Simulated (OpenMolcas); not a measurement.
# PF5 (pentafluorophosphorane): OLYP/ANO-R2 (sfX2C, RICD fitting)

What is the vertical ionisation energy of PF5 (pentafluorophosphorane) at OLYP/ANO-R2 (sfX2C, RICD fitting)? 

The results are computed with OpenMolcas 26.06.

**What is known from experiment.**

Phosphorus pentafluoride is a trigonal bipyramidal molecule with two axial and three equatorial fluorine atoms; the values below are compiled ones for the gas. Gas electron diffraction gives P–F distances of $1.577\ \text{Å}$ for the axial bonds and $1.534\ \text{Å}$ for the equatorial bonds [6], a difference of $0.043\ \text{Å}$.

The vibrational fundamentals include $\nu_1 = 816\ \text{cm}^{-1}$ and $\nu_3 = 947\ \text{cm}^{-1}$ [1]. The average dipole polarizability in the ground state is $6.10 \times 10^{-24}\ \text{cm}^3$ [5]. Against a static calculation, vibrational averaging lengthens the diffraction distances slightly, anharmonicity lowers the stretching fundamentals by roughly 1%, and any vibrational part of the polarizability adds to the electronic part.

The $^{19}\text{F}$ NMR shift is $-72\ \text{ppm}$ relative to $\text{CFCl}_3$ [7]. Axial and equatorial fluorines exchange rapidly on the NMR timescale, so this shift is an average over both kinds of site.

For the standard enthalpy of formation of the gas from the elements, reference works give $-1594.4\ \text{kJ/mol}$ [4], $-1593\ \text{kJ/mol}$ [3] and an older value of $-1576.95\ \text{kJ/mol}$ [2]. The last is less negative than the first by $17.45\ \text{kJ/mol}$, which is close to the enthalpy difference between white and red phosphorus. The two figures may therefore refer to different forms of the element, and a calculated enthalpy should be compared with them only after the reference form has been matched.

Sources

[1] a printed reference work, on rotational constants, vibrational frequencies and rotation barriers of molecules
[2] a printed reference work, on standard thermochemical data of inorganic and organic substances
[3] a printed reference work, on group V pentafluorides as organic fluorinating agents
[4] a printed reference work, on standard thermochemical data of inorganic substances
[5] a printed reference work, on average electric dipole polarizabilities of molecules
[6] a printed reference work, on gas-phase molecular structures of inorganic molecules
[7] a printed reference work, on NMR chemical shifts and coupling constants of heteronuclei

The runs below aren't set against these values.

### Step 1. The system as given

PF5 has 6 atoms, charge 0, and is taken as a singlet. As SMILES, `FP(F)(F)(F)F`. The coordinates come from a GFN2-xTB relaxation.

Bond lengths: F1–P2 1.559 Å, P2–F3 1.559 Å, P2–F4 1.589 Å, P2–F5 1.559 Å, P2–F6 1.589 Å. Angles: F1–P2–F3 120.1°, F1–P2–F4 90.0°, F1–P2–F5 119.9°, F1–P2–F6 89.9°, F3–P2–F4 90.0°, F3–P2–F5 120.0°, F3–P2–F6 90.0°, F4–P2–F5 90.0°, F4–P2–F6 179.9°, F5–P2–F6 90.0°.

### Step 2. A single-point energy at OLYP/ANO-R2 (sfX2C, RICD fitting)

job.input reads:

```
&GATEWAY
  Coord
  6
  bohr
  F     -0.05431073    -2.27054373     1.87613899
  P     -0.00128501     0.00028346    -0.00034015
  F     -2.51082241     1.01757972    -1.16233274
  F      0.29249181    -1.90919030    -2.30030692
  F      2.56696617     1.25534506    -0.71556369
  F     -0.29303983     1.90654469     2.30240452
  Basis=ANO-R2
  Group=NoSym
  RICD
  RX2C

&SEWARD
  Expert

&SCF
  KSDFT=OLYP
  PrOrbitals=0
```

Started as:

```console
export MOLCAS_MEM=1860
pymolcas job.input > job.log
```

Log:

```text
--- Start Module: gateway ---
[...]
--- Stop Module: gateway /rc=_RC_ALL_IS_WELL_ ---
[...]
--- Start Module: seward ---
[...]
 ###    WARNING:  EXPERT option is ON!                                       ###
 ###############################################################################
               SEWARD will generate:
[...]
      Basis functions          204
--- Stop Module: seward /rc=_RC_ALL_IS_WELL_ ---
[...]
--- Start Module: scf ---
[...]
       Convergence after  12 Iterations
[...]
::    Total KS-DFT energy                            -842.1334082123
[...]
      Total spin, S                                     0.0000000000
[...]
      Total electronic charge=   60.000000
      Total            charge=   -0.000000
[...]
      Dipole Moment (debye):
      Origin of the operator (angstrom)=   -0.0001    0.0000   -0.0000
                   X= -6.4617E-03               Y=  1.7356E-03               Z= -1.7108E-03           Total=  6.9060E-03
      Quadrupole Moment (debye*angstrom):
[...]
--- Stop Module: scf /rc=_RC_ALL_IS_WELL_ ---
[...]
```

It took 52 s on 1 thread of Arm Neoverse V1, shared host; peak memory 0.59 GiB.

### Step 3. The doublet cation

job.inp reads:

```
&GATEWAY
 Coord
 6
 bohr
 F     -0.05431073    -2.27054373     1.87613899
 P     -0.00128501     0.00028346    -0.00034015
 F     -2.51082241     1.01757972    -1.16233274
 F      0.29249181    -1.90919030    -2.30030692
 F      2.56696617     1.25534506    -0.71556369
 F     -0.29303983     1.90654469     2.30240452
 Basis=ANO-R2
 Group=NoSym
 RICD
 RX2C

&SEWARD
 Expert

&SCF
 UHF
 Charge=1
 Spin=2
 KSDFT=OLYP
 PrOrbitals=0
```

Started as:

```console
export MOLCAS_MEM=1860
pymolcas job.inp > job.log
```

Log:

```text
--- Start Module: gateway ---
[...]
--- Stop Module: gateway /rc=_RC_ALL_IS_WELL_ ---
[...]
--- Start Module: seward ---
[...]
 ###    WARNING:  EXPERT option is ON!                                       ###
 ###############################################################################
               SEWARD will generate:
[...]
      Basis functions          204
--- Stop Module: seward /rc=_RC_ALL_IS_WELL_ ---
[...]
--- Start Module: scf ---
[...]
       Convergence after  85 Iterations
[...]
::    Total KS-DFT energy                            -841.6328716024
[...]
      Total spin, S                                     0.5009665933
[...]
      Total electronic charge=   59.000000
      Total            charge=    1.000000
[...]
      Dipole Moment (debye):
      Origin of the operator (angstrom)=   -0.0001    0.0000   -0.0000
                   X= -1.8573E+00               Y= -8.5840E-01               Z=  4.8804E-01           Total=  2.1035E+00
      Center of Charge (angstrom)
[...]
--- Stop Module: scf /rc=_RC_ALL_IS_WELL_ ---
[...]
```

It took 6.1 min on 1 thread of Arm Neoverse V1, shared host; peak memory 0.61 GiB.

### Step 4. Outcome

Level: OLYP/ANO-R2 (sfX2C, RICD fitting).

```
                                          quantity          value
                         singlet PF5: total energy  -842.13341 Eh
                        singlet PF5: dipole moment         0.01 D
                          singlet PF5: HOMO energy       -9.82 eV
                          singlet PF5: LUMO energy       -1.38 eV
                        singlet PF5: HOMO–LUMO gap        8.44 eV
                      doublet cation: total energy  -841.63287 Eh
doublet cation: HOMO energy (highest over α and β)      -17.40 eV
 doublet cation: LUMO energy (lowest over α and β)      -17.33 eV
                              doublet cation: ⟨S²⟩          0.752
vertical ionisation energy (to the doublet cation)      13.620 eV
```

**Reading.** Removing an electron at fixed nuclei costs 13.62 eV (314 kcal/mol). The negative HOMO energy of the first species, 9.82 eV, lies 3.80 eV below that difference. Mulliken charges (singlet PF5) run from -0.24 on F4 to +1.03 on P2; they depend strongly on the basis. Mulliken charges (doublet cation) run from -0.20 on F5 to +1.06 on P2.
